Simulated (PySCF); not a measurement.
# TlCl (SMILES [Cl][Tl]) at 6 levels

Aim: a comparison of 6 runs (B2PLYP/def2-TZVPP, CAM-B3LYP/def2-TZVPP, M06-L/def2-TZVPP, TPSS/def2-TZVPP, revPBE/def2-TZVPP, wB97M-V/def2-TZVPP) of TlCl. The job is set up through a Python script.

Program for the calculation: PySCF 2.14.0.

2 further runs of the same task are left out: 2 set aside as unsound or not needed.

**What is known from experiment.**

Thallium monochloride, TlCl, as a free molecule

Gaseous TlCl is a closed-shell diatomic in which thallium(I) keeps its 6s pair and is bound to chlorine by a largely ionic bond. In the $X\,^1\Sigma^+$ ground state, compiled spectroscopic constants give an equilibrium bond length $r_e = 2.485$ Å, a rotational constant $B_e = 0.0914\ \mathrm{cm^{-1}}$ and a harmonic frequency $\omega_e = 283.7\ \mathrm{cm^{-1}}$ [1]. The length and the rotational constant are consistent with each other for $^{205}\mathrm{Tl}^{35}\mathrm{Cl}$.

The polarity of the bond shows in the dipole moment, compiled as $4.44 \pm 0.09$ D [7]; this is an older value, and later measurements give about 4.54 D. It shows also in the $^{35}\mathrm{Cl}$ quadrupole coupling, $eQq/h = -15.8$ MHz from microwave hyperfine structure [6], far smaller in magnitude than in covalent $\mathrm{Cl_2}$. Another compilation gives the same magnitude without regard to sign [5].

For the strength of the bond, reference works give $D_0 = 369\ \mathrm{kJ\,mol^{-1}}$ for $^{205}\mathrm{Tl}^{35}\mathrm{Cl}$ [2], a dissociation energy of $364\ \mathrm{kJ\,mol^{-1}}$ [4], and a rounded 3.8 eV [3], which is compatible with both. Spin-orbit coupling is decisive here: it lowers the free thallium atom by roughly 0.6 eV relative to its multiplet average, so a calculation without it overestimates the dissociation energy by an amount of that order.

In the ultraviolet, the molecule has an absorption maximum at 251.9 nm [3], which is a band position and not an adiabatic excitation energy.

Sources

[1] a printed reference work, on spectroscopic constants of diatomic molecules
[2] a printed reference work, on Group 13 diatomic hydrides and halides
[3] a printed reference work, on molecular absorption spectrometry of diatomic metal halides
[4] a printed reference work, on melting points, boiling points and bond dissociation energies
[5] a printed reference work, on nuclear quadrupole coupling in diatomic halides
[6] a printed reference work, on nuclear quadrupole coupling constants and chemical bonding
[7] a printed reference work, on gas-phase electric dipole moments of inorganic molecules

The runs below aren't set against these values.

### Step 1. The system as given

The species is TlCl (2 atoms), meant as a singlet with charge 0. SMILES: `[Cl][Tl]`. Geometry: the measured bond length.

Bond lengths: Cl1–Tl2 2.485 Å.

### Step 2. The energy at B2PLYP/def2-TZVPP (core potential) (run 1)

File input.xyz:

```xyz
2
ClTl
Cl     0.000000     0.000000     0.000000
Tl     0.000000     0.000000     2.484826
```

File input.py:

```python
# TlCl
from pyscf import gto, dft, mp

molecule = gto.M(
    atom='input.xyz',
    charge=0,
    ecp={'Tl': 'def2-svp'},
    basis='def2-tzvpp',
    max_memory=1860,
    verbose=3,
)

mf = dft.RKS(molecule, xc='0.53*HF + 0.47*B88, 0.73*LYP')
mf.conv_tol = 1e-10
mf.grids.level = 5
mf.kernel()
if not mf.converged:
    mf = mf.newton().run(mf.mo_coeff, mf.mo_occ)

pt = mp.MP2(mf, frozen=9).run()
energy = mf.e_tot + 0.27 * pt.e_corr
print('PT2 part  %.8f' % (0.27 * pt.e_corr))
print('E = %.10f Eh' % energy)
```

Launch:

```
OMP_NUM_THREADS=1 python input.py
```

What it wrote:

```text
converged SCF energy = -632.279254999258
E(RMP2) = -632.938509011944  E_corr = -0.659254012685786
E(SCS-RMP2) = -632.888443296751  E_corr = -0.609188297492805
PT2 part  -0.17799858
E = -632.4572535827 Eh
```

Run time: 8.1 s. Hardware: 1 thread of Arm Neoverse V1, shared host; peak memory 0.43 GiB.

### Step 3. A single-point energy at CAM-B3LYP/def2-TZVPP (core potential) (run 2)

File run.py:

```python
from pyscf import gto, dft

mol = gto.M(
    atom=[
    ('Cl', (0.000000, 0.000000, 0.000000)),
    ('Tl', (0.000000, 0.000000, 2.484826)),
],
    basis='def2-tzvpp',
    ecp={'Tl': 'def2-svp'},
    max_memory=1860,
    charge=0,
    verbose=3,
)

myscf = dft.RKS(mol, xc='cam-b3lyp')
myscf.grids.level = 5
myscf.conv_tol = 1e-10
myscf.kernel()
if not myscf.converged:
    myscf = myscf.newton().run(myscf.mo_coeff, myscf.mo_occ)

etot = myscf.e_tot
print('E(%s) = %.9f' % ('CAM-B3LYP', etot))
```

Launch:

```
OMP_NUM_THREADS=1 python run.py
```

What it wrote:

```text
converged SCF energy = -632.787810619471
E(CAM-B3LYP) = -632.787810619
```

It took 15 s on 1 thread of Arm Neoverse V1, shared host; peak memory 0.43 GiB.

Runs 3 to 5 aren't shown in full; the table further down has their settings and results.

### Step 4. The energy at wB97M-V/def2-TZVPP (core potential) (run 6)

File job.py:

```python
from pyscf import gto, dft

system = gto.M(
    atom='Cl 0.000000 0.000000 0.000000; Tl 0.000000 0.000000 2.484826',
    basis='def2-tzvpp',
    ecp={'Tl': 'def2-svp'},
    max_memory=1860,
    verbose=3,
)

mf = dft.RKS(system, xc='wb97m-v')
mf.grids.level = 5
mf.conv_tol = 1e-10
mf.nlcgrids.level = 1
mf.kernel()
if not mf.converged:
    mf = mf.newton().run(mf.mo_coeff, mf.mo_occ)

energy = mf.e_tot
print('E(%s) = %.9f' % ('WB97M-V', energy))
```

Launch:

```
OMP_NUM_THREADS=1 python job.py
```

What it wrote:

```text
converged SCF energy = -632.706481485196
E(WB97M-V) = -632.706481485
```

It took 32 s on 1 thread of Arm Neoverse V1, shared host; peak memory 0.49 GiB.

### Step 5. All runs side by side

```
run                                  level  frozen core orbitals  nlc grid  energy (Eh)  dipole moment (D)  HOMO energy (eV)  LUMO energy (eV)  wall time
  1     B2PLYP/def2-TZVPP (core potential)                     9         –  -632.457254               4.52             -8.32             -0.95      8.1 s
  2  CAM-B3LYP/def2-TZVPP (core potential)                     –         –  -632.787811               4.43             -8.69             -1.00       15 s
  3      M06-L/def2-TZVPP (core potential)                     –         –  -632.916085               4.41             -6.54             -1.97       16 s
  4       TPSS/def2-TZVPP (core potential)                     –         –  -632.785940               4.22             -6.44             -2.24       15 s
  5     revPBE/def2-TZVPP (core potential)                     –         –  -632.813187               4.13             -6.34             -2.29      7.8 s
  6    wB97M-V/def2-TZVPP (core potential)                     –         1  -632.706481               4.41             -9.48             -0.28       32 s
```

### Step 6. Outcome

```
            quantity          value
 run 6: total energy  -632.70648 Eh
run 6: dipole moment         4.41 D
  run 6: HOMO energy       -9.48 eV
  run 6: LUMO energy       -0.28 eV
run 6: HOMO–LUMO gap        9.20 eV
```

**Reading.** The dipole moment (its size) runs from 4.13 D (revPBE/def2-TZVPP) to 4.52 D (B2PLYP/def2-TZVPP). A double hybrid's value is that of its SCF part. The HOMO–LUMO gap runs from 4.05 eV (revPBE/def2-TZVPP) to 9.20 eV (wB97M-V/def2-TZVPP). Totals of different functionals can't be ranked against each other. All runs together took 94 s, the longest 32 s.
